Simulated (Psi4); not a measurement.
# DLPNO-MP2/def2-SV(P) (density fitting, core potential, density fitting for correlation, pno convergence tight) run of IF (iodine monofluoride)

What is the energy change on altering one bond length of IF (iodine monofluoride) at DLPNO-MP2/def2-SV(P) (density fitting, core potential, density fitting for correlation, pno convergence tight)? 

The calculation is run with Psi4 1.11.

5 further runs of the same task are left out: 1 that didn't finish, 4 set aside as unsound or not needed.

**Experimental background.**

Q: How long is the bond?
A: Microwave spectroscopy gives an equilibrium distance rₑ of 1.9097813 ± 0.0000038 Å, a compiled value [4] that compares directly with the minimum of a calculated potential curve. An older compiled length, 1.906 Å [5], is about 0.004 Å shorter and is best set aside.

Q: How strong is the bond?
A: Reference works give a dissociation energy of 66.2 kcal/mol [6] and an experimental bond energy of 67.0 kcal/mol [7]. The calculated well depth should lie higher than a dissociation energy from the ground vibrational level by the zero-point energy, roughly 0.9 kcal/mol. Leaving out spin-orbit coupling raises the calculated bond energy by a further 7 kcal/mol or so, mainly because the free iodine atom is then not stabilised.

Q: What is the enthalpy of formation?
A: For the gas formed from the elements, compiled values are −94.8 ± 3.8 kJ/mol at 298 K [2] and a standard value of −22.86 kcal/mol [1]; these agree within the stated uncertainty. At 0 K they are −92.9 ± 3.8 kJ/mol [2] and −22.192 ± 0.9 kcal/mol [3], which are nearly identical once converted.

Q: How much energy removes an electron?
A: The compiled first ionization energy is 10.62 eV, from experimental work of 1984 [2]. Spin-orbit splitting of the cation's ²Π ground state lowers the first threshold by roughly 0.3 eV relative to a calculation without it.

Sources

[1] a printed reference work, on standard formation enthalpies of inorganic substances
[2] a printed reference work, on gas-phase ionization energies and ion formation enthalpies
[3] a printed reference work, on enthalpies of formation of small gas molecules
[4] a printed reference work, on nuclear moments and diatomic microwave bond lengths
[5] a printed reference work, on bond force constants and lengths of diatomic molecules
[6] a printed reference work, on thermodynamic properties of gaseous interhalogen compounds
[7] a printed reference work, on polar covalence and bond energies of gaseous halides

The runs below aren't set against these values.

## (1) The molecule

The species is IF (2 atoms), meant as a singlet with charge 0. SMILES: `FI`. The bond length is the measured one.

Bond lengths: F1–I2 1.910 Å.

## (2) Energy and gradient at DLPNO-MP2/def2-SV(P) (density fitting, core potential, density fitting for correlation, pno convergence tight)

job.json reads:

```json
{
 "schema_name": "qcschema_input",
 "schema_version": 1,
 "molecule": {
  "schema_name": "qcschema_molecule",
  "schema_version": 2,
  "symbols": ["F", "I"],
  "geometry": [0.0, 0.0, 0.0, 0.0, 0.0, 3.60892147],
  "molecular_charge": 0,
  "molecular_multiplicity": 1,
  "fix_symmetry": "c1"
 },
 "driver": "gradient",
 "model": {
  "method": "dlpno-mp2",
  "basis": "def2-SV(P)"
 },
 "keywords": {
  "scf_type": "df",
  "pno_convergence": "tight"
 }
}
```

Started as:

```sh
$ psi4 --qcschema job.json -n 1 --memory 1600MB
```

stdout:

```text
[...]
    !!!  WARNING: ECP capability is in beta. Please check occupations closely.  !!!
[...]
  Running in c1 symmetry.
[...]
  Nuclear repulsion =   62.345496257085365
[...]
  Multiplicity = 1
[...]
  Nalpha       = 17
  Nbeta        = 17
[...]
    Number of basis functions: 40
[...]
   @DF-RHF iter   1:  -395.89305164518959   -3.76730e+00   8.56792e-03 DIIS/ADIIS
[...]
    Orbital Energies [Eh]
    ---------------------
    Doubly Occupied:
       1A    -26.283500     2A     -7.802146     3A     -5.664548
       4A     -5.642814     5A     -5.642814     6A     -2.361965
       7A     -2.351691     8A     -2.351691     9A     -2.328903
      10A     -2.328903    11A     -1.534938    12A     -0.917834
      13A     -0.657852    14A     -0.657852    15A     -0.620140
      16A     -0.401484    17A     -0.401484
[...]
  @DF-RHF Final Energy:  -395.95192328369876
   => Energetics <=
    Nuclear Repulsion Energy =             62.3667522116445028
    One-Electron Energy =                -780.7362295008733781
    Two-Electron Energy =                 322.4175540055300644
    Total Energy =                       -395.9519232836987612
[...]
 Multipole Moments:
 ------------------------------------------------------------------------------------
     Multipole            Electronic (a.u.)      Nuclear  (a.u.)        Total (a.u.)
 ------------------------------------------------------------------------------------
 L = 1.  Multiply by 2.5417464519 to convert [e a0] to [Debye]
 Dipole X            :         -0.0000000            0.0000000           -0.0000000
 Dipole Y            :          0.0000000            0.0000000            0.0000000
 Dipole Z            :         17.5700966          -16.4971403            1.0729563
 Magnitude           :                                                    1.0729563
[...]
  @LMP2 iter  11:  -0.322992265158 -6.672e-09  9.785e-07
[...]
```

The result, in JSON:

```text
{
 "driver": "gradient",
 "model": {
  "method": "dlpno-mp2",
  "basis": "def2-SV(P)"
 },
 "success": true,
 "return_result": [0.0, 0.0, 0.022235518583637162, 0.0, 0.0, -0.022235518583637162],
 "properties": {
  "calcinfo_nbasis": 40,
  "calcinfo_nmo": 40,
  "calcinfo_nalpha": 17,
  "calcinfo_nbeta": 17,
  "calcinfo_natom": 2,
  "nuclear_repulsion_energy": 132.17245206502096,
  "return_energy": -396.2749416296709,
  "return_gradient": [0.0, 0.0, 0.022235518583637162, 0.0, 0.0, -0.022235518583637162],
  "mp2_same_spin_correlation_energy": -0.09054703333856978,
  "mp2_opposite_spin_correlation_energy": -0.23246979812945553,
  "mp2_singles_energy": 0.0,
  "mp2_doubles_energy": -0.3230163261029383,
  "mp2_correlation_energy": -0.3230163261029383,
  "mp2_total_energy": -396.2749416296709
 }
}
```

Wall time 6.9 s (1 thread of Intel Xeon 6975P-C (Granite Rapids), shared host); peak memory 0.22 GiB.

## (3) The distorted shape at the same level

fi.sdf reads:

```

     RDKit          3D

  2  1  0  0  0  0  0  0  0  0999 V2000
    0.0216    0.0165    0.0133 F   0  0  0  0  0  0  0  0  0  0  0  0
    0.0060    0.0128    1.8273 I   0  0  0  0  0  0  0  0  0  0  0  0
  2  1  1  0
M  END
$$$$
```

job.py reads:

```python
import psi4
from rdkit import Chem

psi4.set_memory('1600 MB')
psi4.set_num_threads(1)
psi4.core.set_output_file('psi4.out', False)

rd = Chem.SDMolSupplier('fi.sdf', removeHs=False, sanitize=False)[0]
xyz = rd.GetConformer().GetPositions()
atoms = '\n'.join(f'{a.GetSymbol()} {x:.4f} {y:.4f} {z:.4f}' for a, (x, y, z) in zip(rd.GetAtoms(), xyz))
mol = psi4.geometry('0 1\n' + atoms + '\nsymmetry c1')

options = {'basis': 'def2-SV(P)', 'scf_type': 'df', 'pno_convergence': 'tight'}
psi4.set_options(options)

E = psi4.gradient("dlpno-mp2", molecule=mol)
print('gradient / Eh bohr^-1')
print(E.np.round(6))
```

Started as:

```sh
$ python job.py
```

psi4.out:

```text
[...]
    !!!  WARNING: ECP capability is in beta. Please check occupations closely.  !!!
[...]
  Running in c1 symmetry.
[...]
  Nuclear repulsion =   65.634080598008879
[...]
  Multiplicity = 1
[...]
  Nalpha       = 17
  Nbeta        = 17
[...]
    Number of basis functions: 40
[...]
   @DF-RHF iter   1:  -395.88318816759539   -3.69776e+00   9.04845e-03 ADIIS/DIIS
[...]
    Orbital Energies [Eh]
    ---------------------
    Doubly Occupied:
       1A    -26.292115     2A     -7.797188     3A     -5.660184
       4A     -5.637853     5A     -5.637853     6A     -2.359629
       7A     -2.347266     8A     -2.347266     9A     -2.324066
      10A     -2.324066    11A     -1.568286    12A     -0.920097
      13A     -0.681834    14A     -0.681834    15A     -0.640885
      16A     -0.393495    17A     -0.393495
[...]
  @DF-RHF Final Energy:  -395.94580661699899
   => Energetics <=
    Nuclear Repulsion Energy =             65.6576385245357841
    One-Electron Energy =                -787.1920634522396085
    Two-Electron Energy =                 325.5886183107048737
    Total Energy =                       -395.9458066169989934
[...]
 Multipole Moments:
 ------------------------------------------------------------------------------------
     Multipole            Electronic (a.u.)      Nuclear  (a.u.)        Total (a.u.)
 ------------------------------------------------------------------------------------
 L = 1.  Multiply by 2.5417464519 to convert [e a0] to [Debye]
 Dipole X            :          0.0000000            0.0000000            0.0000000
 Dipole Y            :         -0.0000000            0.0000000           -0.0000000
 Dipole Z            :         16.5733191          -15.6702721            0.9030470
 Magnitude           :                                                    0.9030470
[...]
  @LMP2 iter  11:  -0.319473099011 -4.394e-09  7.151e-07
[...]
```

Standard output:

```text
gradient / Eh bohr^-1
[[ 0.        0.        0.090406]
 [ 0.        0.       -0.090406]]
```

Wall time 6.6 s (1 thread of Intel Xeon 6975P-C (Granite Rapids), shared host); peak memory 0.25 GiB.

## (4) What came out

At DLPNO-MP2/def2-SV(P) (density fitting, core potential, density fitting for correlation, pno convergence tight):

```
                                                         quantity          value
                                        first shape: total energy  -396.27494 Eh
                                  first shape: correlation energy     -323.0 mEh
                            first shape: largest force on an atom     1.143 eV/Å
                                    distorted shape: total energy  -396.26540 Eh
                              distorted shape: correlation energy     -319.5 mEh
                        distorted shape: largest force on an atom     4.649 eV/Å
energy change with the F1–I2 bond shortened from 1.910 to 1.814 Å       0.260 eV
```

With the F1–I2 bond shortened from 1.910 to 1.814 Å the energy rises by 0.26 eV (25.1 kJ/mol). The first shape isn't relaxed at this level, so the change isn't measured from a minimum. The largest force (first shape) is 1.14 eV/Å: the shape isn't a stationary point for this species at this level.
